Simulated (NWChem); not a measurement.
# One shape, several levels: triplet F2

We compute a comparison of 3 runs (UHF/cc-pVTZ, UMP2/cc-pVTZ, UCCSD/cc-pVTZ) of triplet F2. 

The calculation is run with NWChem 7.3.0.

**Experimental background.**

The values below, for gaseous F₂ in its electronic ground state, are compiled in reference works and serve as a guide rather than as fine tests. The bond dissociation energy is given as 37.8 kcal/mol at 298 K [1], 156 kJ/mol [3] and 1.66 eV [2]. The last exceeds the usual zero-kelvin value of 1.60 eV by about the zero-point energy. A static calculation without spin–orbit coupling gives a well deeper than the zero-kelvin dissociation energy by about 0.09 eV: some 0.06 eV is zero-point energy, and 0.03 eV comes from the spin–orbit lowering of the two separated atoms. The dissociation enthalpy at 298 K lies about 0.04 eV above the zero-kelvin value.

The equilibrium bond length is 1.4119 Å from Raman spectroscopy [4], also listed as 1.41 Å [2]. An old value of 1.435 Å [5] is too long. The rotational constant, 0.89 cm⁻¹ [9], agrees with the shorter distance; the longer one would give about 0.86 cm⁻¹.

For the stretching vibration, the harmonic constant is 916.6 cm⁻¹ [2], and this is the number to set beside a harmonic calculation. An older value of 892 cm⁻¹ [8] lies near the observed fundamental, which anharmonicity places some 20 cm⁻¹ below the harmonic constant.

The first ionisation energy is 15.686 eV [2] or, rounded, 15.7 eV [6]; an old value of 15.83 eV [7] is high against the usual 15.7 eV. The electron affinity is 2.96 eV [10], an older value slightly below the usual 3.0–3.1 eV. It is to be compared with a calculation in which the anion is relaxed to its own, much longer bond length. The polarizability volume is 1.3 Å³ [11], a rounded older value.

Sources

[1] a printed reference work, on bond dissociation energies of gaseous molecules
[2] a printed reference work, on atomic polarizabilities and spectroscopic constants of diatomic molecules
[3] a printed reference work, on preparation and properties of halogen fluorides
[4] a printed reference work, on bond lengths and angles of gas-phase inorganic molecules
[5] a printed reference work, on semiempirical orbital calculations compared with observed diatomic molecules
[6] a printed reference work, on Hartree-Fock wave functions of diatomic molecules
[7] a printed reference work, on ionisation energies of atoms and small molecules
[8] a printed reference work, on real-space finite-difference calculations of diatomic molecules
[9] a printed reference work, on rotational energy levels and spectroscopy of linear molecules
[10] a printed reference work, on molecular dipole moments, polarizabilities and electron affinities
[11] a printed reference work, on intermolecular forces, dipole moments and molecular polarizabilities

The runs below aren't set against these values.

### 1 The molecule

F2 has 2 atoms, charge 0, and is taken as a triplet. As SMILES of the parent species, `FF`. The coordinates come from a PBE0-D4/def2-TZVP relaxation. That shape belongs to the parent species and isn't relaxed for this state.

Bond lengths: F1–F2 1.376 Å.

### 2 A single-point energy at UHF/cc-pVTZ (run 1)

a.nw

```
start a
title "F2 energy"
memory stack 880 mb heap 220 mb global 1100 mb

geometry units angstrom noautosym nocenter noautoz
 F    -0.583900    0.212400   -0.295000
 F     0.583900   -0.212400    0.295000
end

basis spherical bse
 * library cc-pVTZ
end

scf
 triplet
 uhf
 thresh 1e-08
 maxiter 80
 print low
end

task scf energy
```

On the command line:

```
$ nwchem a.nw > a.out
```

Log:

```text
[...]
  functions       =    60
[...]
  wavefunction    = UHF
[...]
         Total SCF energy =   -198.635943441695
      One electron energy =   -340.231242058571
      Two electron energy =    110.435845611698
 Nuclear repulsion energy =     31.159453005178
                       Sz =      1.0000
                 Sz(Sz+1) =      2.0000
                      S^2 =      2.0372
[...]
```

It took 4.5 s on 1 thread of Intel Xeon Platinum 8375C at 2.90GHz (Ice Lake), shared host; peak memory 0.1 GiB.

### 3 The energy at UMP2/cc-pVTZ (run 2)

f2.nw

```
start f2
title "F2 energy"
memory stack 880 mb heap 220 mb global 1100 mb
geometry noautosym nocenter noautoz
 F    -0.583900    0.212400   -0.295000
 F     0.583900   -0.212400    0.295000
end
basis spherical bse
 * library cc-pVTZ
end
scf
 triplet
 uhf
 thresh 1e-08
 maxiter 80
end
mp2
 freeze core 2
 tight
end
task mp2 energy
```

On the command line:

```
$ nwchem f2.nw > f2.out
```

Log:

```text
[...]
  functions       =    60
[...]
  wavefunction    = UHF
[...]
         Total SCF energy =   -198.635943441695
      One electron energy =   -340.231242058571
      Two electron energy =    110.435845611698
 Nuclear repulsion energy =     31.159453005178
                       Sz =      1.0000
                 Sz(Sz+1) =      2.0000
                      S^2 =      2.0372
[...]
          Total MP2 energy          -199.126279635526
[...]
```

Run time: 5.7 s. Hardware: 1 thread of Intel Xeon Platinum 8375C at 2.90GHz (Ice Lake), shared host; peak memory 0.13 GiB.

### 4 A single-point energy at UCCSD/cc-pVTZ (run 3)

work.xyz

```xyz
2
F2
F     -0.583900     0.212400    -0.295000
F      0.583900    -0.212400     0.295000
```

work.nw

```
start work
title "F2"
memory total 2200 mb
geometry noautosym nocenter noautoz
load format xyz work.xyz
end
basis spherical bse
* library cc-pVTZ
end
scf
triplet
uhf
thresh 1e-08
maxiter 80
print medium
end
tce
scf
ccsd
freeze core 2
maxiter 60
end
task tce energy
```

On the command line:

```
$ nwchem work.nw > work.out
```

Log:

```text
[...]
  functions       =    60
[...]
  wavefunction    = UHF
[...]
         Total SCF energy =   -198.635943441715
      One electron energy =   -340.231242058573
      Two electron energy =    110.435845611680
 Nuclear repulsion energy =     31.159453005178
                       Sz =      1.0000
                 Sz(Sz+1) =      2.0000
                      S^2 =      2.0372
[...]
         Wavefunction type : Unrestricted Hartree-Fock
          No. of electrons :    18
[...]
         Spin multiplicity : triplet
[...]
 CCSD total energy / hartree       =      -199.134386057340322
[...]
```

It took 14 s on 1 thread of Intel Xeon Platinum 8375C at 2.90GHz (Ice Lake), shared host; peak memory 0.49 GiB.

### 5 All runs side by side

```tsv
run	level	module	frozen core orbitals	energy (Eh)	⟨S²⟩	wall time
1	UHF/cc-pVTZ	scf	–	-198.635943	2.037	4.5 s
2	UMP2/cc-pVTZ	mp2	2	-199.126280	2.037	5.7 s
3	UCCSD/cc-pVTZ	tce	2	-199.134386	2.037	14 s
```

### 6 Summary of results

| quantity | value |
| --- | --- |
| run 3: total energy | -199.13439 Eh |
| run 3: HOMO energy (Hartree–Fock orbitals) (highest over α and β) | -14.87 eV |
| run 3: LUMO energy (Hartree–Fock orbitals) (lowest over α and β) | -0.47 eV |
| run 3: correlation energy (2 core orbitals frozen) | -498.4 mEh |
| run 3: ⟨S²⟩ of the reference determinant | 2.037 |

Below the UHF energy at the same shape and in the same basis (cc-pVTZ): UMP2 -490.3 mEh; UCCSD -498.4 mEh. All runs together took 24 s, the longest 14 s.
